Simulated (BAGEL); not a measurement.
**doublet [AsH3]+ at 4 levels**

Aim: a comparison of 4 runs (ROHF/6-31G*, ROHF/cc-pVTZ, UHF/cc-pVTZ, FCI/STO-3G) of doublet [AsH3]+. 

The results are computed with BAGEL 1.2.2.

12 further runs of the same task are left out: 1 that didn't finish, 11 set aside as unsound or not needed.

**Experimental background.**

The values below, all compiled in reference works, refer to gaseous AsH₃ unless AsD₃ is named. The equilibrium As–H distance from microwave and infrared spectroscopy is 1.511 Å, with an equilibrium H–As–H angle of 92.1° [7]; this geometry is the direct counterpart of an optimised structure. Other compiled distances are 152 pm [6] and 1.5192 ± 0.002 Å, the latter being the lower end of a reported range [5]. Other values for the angle are 91.8° [8] and 91.6° [9]. A rotational constant of 3.723 cm⁻¹ is also listed [15], but it is an old value and lies below the usual B₀, near 3.75 cm⁻¹. The dipole moment is given as 0.22 D [13], which agrees with the usual value, and as 0.20 D [14], which is slightly low. The ⁷⁵As quadrupole coupling constant e²Qq is −160.1 ± 0.4 MHz in AsH₃ and −165.9 ± 0.4 MHz in AsD₃ [13]. Both are old values, and later work on AsH₃ gives a magnitude larger by roughly 2 to 3 MHz, well outside the quoted uncertainty.

The fundamentals of AsH₃ are listed as ν₁ = 2116, ν₂ = 905, ν₃ = 2123 and ν₄ = 1003 cm⁻¹ [13]. A second set, from infrared and Raman spectra of the gas, has ν₁ = 2122, ν₂ = 906 and ν₄ = 1005 cm⁻¹ [12]. For ν₁ the lower value is the closer to modern work, while both values of ν₄ are a few cm⁻¹ too high. For AsD₃ the fundamentals are ν₁ = 1523, ν₂ = 660, ν₃ = 1529 and ν₄ = 714 cm⁻¹ [13]. Anharmonicity matters most for the stretches: harmonic frequencies should lie above the observed ones by roughly 90 cm⁻¹ in AsH₃ and by about half as much in AsD₃. Ultraviolet photoelectron spectroscopy gives two sets of energies for ionisation from the 2a₁ orbital, which leaves the ion in its ²A₁ state. The adiabatic values are 9.89 ± 0.01 and 10.06 ± 0.03 eV, and the vertical ones 10.51 ± 0.01 and 10.58 ± 0.02 eV [11]. The adiabatic pair thus differs by 0.17 eV, far more than the stated uncertainties. For the ²E ion state the adiabatic and vertical energies are 11.9 ± 0.1 and 12.9 ± 0.1 eV [11]. The ultraviolet absorption of the neutral molecule has a maximum at 183 nm [10]. The enthalpy of formation from the elements at 298 K is 15.88 kcal/mol [1], also given as 15.9 kcal/mol [2]; at 0 K it is 17.70 kcal/mol [3]. The standard molar entropy at 298.15 K is 222.78 J/(mol K) [4]. The dissociation energy of the H₂As–H bond is listed as 319.2 kJ/mol [10], which is best read as a bond enthalpy near room temperature. A static well depth would be higher by roughly 20 kJ/mol, mainly because zero-point energy is lost when the bond breaks.

Sources

[1] a printed reference work, on standard thermochemical properties of inorganic compounds
[2] a printed reference work, on standard thermodynamic properties of elements and inorganic compounds
[3] a printed reference work, on standard thermochemical data for arsenic and barium compounds
[4] a printed reference work, on thermodynamic functions of common elements and compounds
[5] a printed reference work, on bonding and structure of organoarsenic and organoantimony compounds
[6] a printed reference work, on bonding and hybridisation in main-group hydrides
[7] a printed reference work, on gas-phase structures of small inorganic molecules
[8] a printed reference work, on bond lengths and angles of gas-phase molecules
[9] a printed reference work, on XH stretching frequencies of simple hydrides
[10] a printed reference work, on structure and properties of AH3 type molecules
[11] a printed reference work, on ultraviolet photoelectron ionization energies of small molecules
[12] a printed reference work, on spectroscopy and analysis of organoarsenic and related compounds
[13] a printed reference work, on properties of arsenic, antimony and bismuth trihydrides
[14] a printed reference work, on dipole moments and liquid properties of inorganic substances
[15] a printed reference work, on rotational constants and geometries of four-atomic molecules

The runs below aren't set against these values.

## 1. The molecule

[AsH3]+ has 4 atoms, charge +1, and is taken as a doublet. SMILES of the parent species: `[AsH3]`. The shape is that of a PBE0-D4/def2-TZVP optimisation. That shape belongs to the parent species and isn't relaxed for this state.

Bond lengths: As1–H2 1.522 Å, As1–H3 1.522 Å, As1–H4 1.522 Å. Angles: H2–As1–H3 92.0°, H2–As1–H4 92.0°, H3–As1–H4 92.0°.

## 2. The energy at ROHF/6-31G(d) (density fitting with qzvpp-jkfit, spherical functions) (run 1)

The input, input.json:

```json
{ "bagel": [

{
  "title": "molecule",
  "basis": "6-31gs.json",
  "df_basis": "qzvpp-jkfit",
  "angstrom": "true",
  "geometry": [
    { "atom": "As", "xyz": [      -0.215800,       0.487600,      -0.346000 ] },
    { "atom": "H", "xyz": [       0.349900,       0.630300,       1.059400 ] },
    { "atom": "H", "xyz": [      -1.068000,      -0.705500,       0.061100 ] },
    { "atom": "H", "xyz": [       0.933900,      -0.412500,      -0.774500 ] }
  ]
},

{
  "title": "rohf",
  "charge": 1,
  "nopen": 1
},

{
  "title": "print",
  "file": "orbitals.molden",
  "orbitals": "true"
}

]}
```

The basis set 6-31G* is read from a file made from the Basis Set Exchange's data (not shown).

The run is started by

```bash
$ BAGEL_NUM_THREADS=1 BAGEL input.json > input.out
```

What it wrote:

```text
* using 1 threads per process

  ===============================================================
  ===============================================================

  *** Geometry ***

  { "atom" : "As", "xyz" : [     -0.407803,      0.921430,     -0.653845 ] },
  { "atom" : "H", "xyz" : [      0.661215,      1.191094,      2.001976 ] },
  { "atom" : "H", "xyz" : [     -2.018228,     -1.333202,      0.115462 ] },
  { "atom" : "H", "xyz" : [      1.764815,     -0.779512,     -1.463593 ] },

  Number of auxiliary basis functions:      320

  Since a DF basis is specified, we compute 2- and 3-index integrals:
    o Being stored without compression. Storage requirement is 0.004 GB

  Number of basis functions:       38
  Number of electrons      :       36

    * METHOD: MOLECULE                             0.07

  *** Open-shell HF ***

  === Nuclear Repulsion ===
    35.1531779366

      * DIIS with orbital gradients will be used.

  === ROHF iteration (6-31gs.json) ===
      0      -2235.23966483          0.01980968           0.02
      1      -2235.27477613          0.00638852           0.02
      2      -2235.27746218          0.00232957           0.02
      3      -2235.27796677          0.00114162           0.02
      4      -2235.27807694          0.00032943           0.02
      5      -2235.27810109          0.00006240           0.02
      6      -2235.27811794          0.00001276           0.02
      7      -2235.27811950          0.00000265           0.02
      8      -2235.27811992          0.00000036           0.02
      9      -2235.27811993          0.00000008           0.02
     10      -2235.27811994          0.00000003           0.02
     11      -2235.27811994          0.00000001           0.02
    * SCF iteration converged.

    * S^2 (ROHF) is 0.7500

    * Permanent dipole moment:
           (   -0.021359,     0.048263,    -0.034239) a.u.

    * METHOD: ROHF                                 0.33

    * METHOD: PRINT                                0.00

  ===============================================================
```

Run time: 0.52 s. Hardware: 1 thread of Arm Neoverse V2, shared host.

## 3. The energy at ROHF/cc-pVTZ (density fitting with qzvpp-jkfit) (run 2)

The input, job.json:

```json
{ "bagel" : [

{
  "title" : "molecule",
  "basis" : "cc-pvtz.json",
  "df_basis" : "qzvpp-jkfit",
  "angstrom" : true,
  "geometry" : [
    { "atom" : "As", "xyz" : [      -0.215800,       0.487600,      -0.346000 ] },
    { "atom" : "H", "xyz" : [       0.349900,       0.630300,       1.059400 ] },
    { "atom" : "H", "xyz" : [      -1.068000,      -0.705500,       0.061100 ] },
    { "atom" : "H", "xyz" : [       0.933900,      -0.412500,      -0.774500 ] }
  ]
},

{
  "title" : "rohf",
  "charge" : 1,
  "nopen" : 1
},

{
  "title" : "print",
  "file" : "orbitals.molden",
  "orbitals" : true
}

]}
```

The basis set cc-pVTZ is read from a file made from the Basis Set Exchange's data (not shown).

The run is started by

```bash
$ BAGEL_NUM_THREADS=1 BAGEL job.json > job.out
```

What it wrote:

```text
* using 1 threads per process

  ===============================================================
  ===============================================================

  *** Geometry ***

  { "atom" : "As", "xyz" : [     -0.407803,      0.921430,     -0.653845 ] },
  { "atom" : "H", "xyz" : [      0.661215,      1.191094,      2.001976 ] },
  { "atom" : "H", "xyz" : [     -2.018228,     -1.333202,      0.115462 ] },
  { "atom" : "H", "xyz" : [      1.764815,     -0.779512,     -1.463593 ] },

  Number of auxiliary basis functions:      320

  Since a DF basis is specified, we compute 2- and 3-index integrals:
    o Being stored without compression. Storage requirement is 0.018 GB

  Number of basis functions:       85
  Number of electrons      :       36

    * METHOD: MOLECULE                             0.11

  *** Open-shell HF ***

  === Nuclear Repulsion ===
    35.1531779366

      * DIIS with orbital gradients will be used.

  === ROHF iteration (cc-pvtz.json) ===
      0      -2235.56725985          0.01920302           0.05
      1      -2235.61881277          0.00612170           0.05
      2      -2235.62375568          0.00236682           0.05
      3      -2235.62465068          0.00109214           0.05
      4      -2235.62487179          0.00025968           0.05
      5      -2235.62492252          0.00007206           0.05
      6      -2235.62493752          0.00001676           0.06
      7      -2235.62494167          0.00000402           0.06
      8      -2235.62494267          0.00000058           0.05
      9      -2235.62494275          0.00000018           0.05
     10      -2235.62494276          0.00000008           0.05
     11      -2235.62494276          0.00000001           0.05
     12      -2235.62494277          0.00000000           0.05
    * SCF iteration converged.

    * S^2 (ROHF) is 0.7500

    * Permanent dipole moment:
           (   -0.028558,     0.064526,    -0.045777) a.u.

    * METHOD: ROHF                                 0.84

    * METHOD: PRINT                                0.01

  ===============================================================
```

It took 1.1 s on 1 thread of Arm Neoverse V2, shared host.

Run 3 isn't shown in full; the table further down has it.

## 4. A single-point energy at FCI/STO-3G (density fitting with qzvpp-jkfit) (run 4)

Changes to input.json since step 2:

```diff
@@ -4,5 +4,5 @@
   "title": "molecule",
-  "basis": "6-31gs.json",
+  "basis": "sto-3g",
   "df_basis": "qzvpp-jkfit",
-  "angstrom": "true",
+  "angstrom": true,
   "geometry": [
@@ -15,13 +15,5 @@
 
-{
-  "title": "rohf",
-  "charge": 1,
-  "nopen": 1
-},
+{ "title": "hf", "charge": 2 },
 
-{
-  "title": "print",
-  "file": "orbitals.molden",
-  "orbitals": "true"
-}
+{ "title": "fci", "nstate": 1, "charge": 1, "ncore": 9, "nspin": 1 }
```

The run is started by

```bash
$ BAGEL_NUM_THREADS=1 BAGEL input.json > input.out
```

What it wrote:

```text
* using 1 threads per process

  ===============================================================
  ===============================================================

  *** Geometry ***

  { "atom" : "As", "xyz" : [     -0.407803,      0.921430,     -0.653845 ] },
  { "atom" : "H", "xyz" : [      0.661215,      1.191094,      2.001976 ] },
  { "atom" : "H", "xyz" : [     -2.018228,     -1.333202,      0.115462 ] },
  { "atom" : "H", "xyz" : [      1.764815,     -0.779512,     -1.463593 ] },

  Number of auxiliary basis functions:      320

  Since a DF basis is specified, we compute 2- and 3-index integrals:
    o Being stored without compression. Storage requirement is 0.001 GB

  Number of basis functions:       21
  Number of electrons      :       36

[... 15 lines left out ...]
    * SCF iteration converged.
[... 1 line left out ...]
    * Permanent dipole moment:
[... 16 lines left out ...]
  o single displacement lists (alpha)
      length:          7920
  o single displacement lists (beta)
      length:         19800

     guess   0:   closed 11111111....         open ........1...

  === FCI iteration ===

      0  0     -2210.71667036     8.81e-04      0.12
      1  0     -2210.78778975     3.44e-04      0.11
      2  0     -2210.79607988     1.04e-04      0.12
[... 11 lines of this table left out ...]
     14  0 *   -2210.79681983     6.65e-11      0.11

     * ci vector, state   0, <S^2> = 0.7500
       22222222a...     0.9586275738
       22222a222...    -0.0867876411
       2222222.a2..     0.0832609374
       222222.2a.2.     0.0832573305
       2222222aab..     0.0829703381
       222222a2a.b.    -0.0829680245
       2222222baa..    -0.0566385353
       222222b2a.a.     0.0566366833

    * METHOD: FCI                                  1.84

  ===============================================================
```

Run time: 2.1 s. Hardware: 1 thread of Arm Neoverse V2, shared host; peak memory 0.2 GiB.

## 5. All runs side by side

```csv
run,level,start charge,start multiplicity,energy (Eh),⟨S²⟩,wall time
1,"ROHF/6-31G* (density fitting with qzvpp-jkfit, spherical functions)",–,–,-2235.278120,0.750,0.52 s
2,ROHF/cc-pVTZ (density fitting with qzvpp-jkfit),–,–,-2235.624943,0.750,1.1 s
3,UHF/cc-pVTZ (density fitting with qzvpp-jkfit),–,–,-2235.627344,0.755,1.1 s
4,FCI/STO-3G (density fitting with qzvpp-jkfit),2,1,-2210.796820,–,2.1 s
```

## 6. Outcome

| quantity | value |
| --- | --- |
| run 4: total energy | -2210.79682 Eh |

In words: In run 4 the basis is minimal, so the values are rough. All runs together took 4.8 s, the longest 2.1 s.
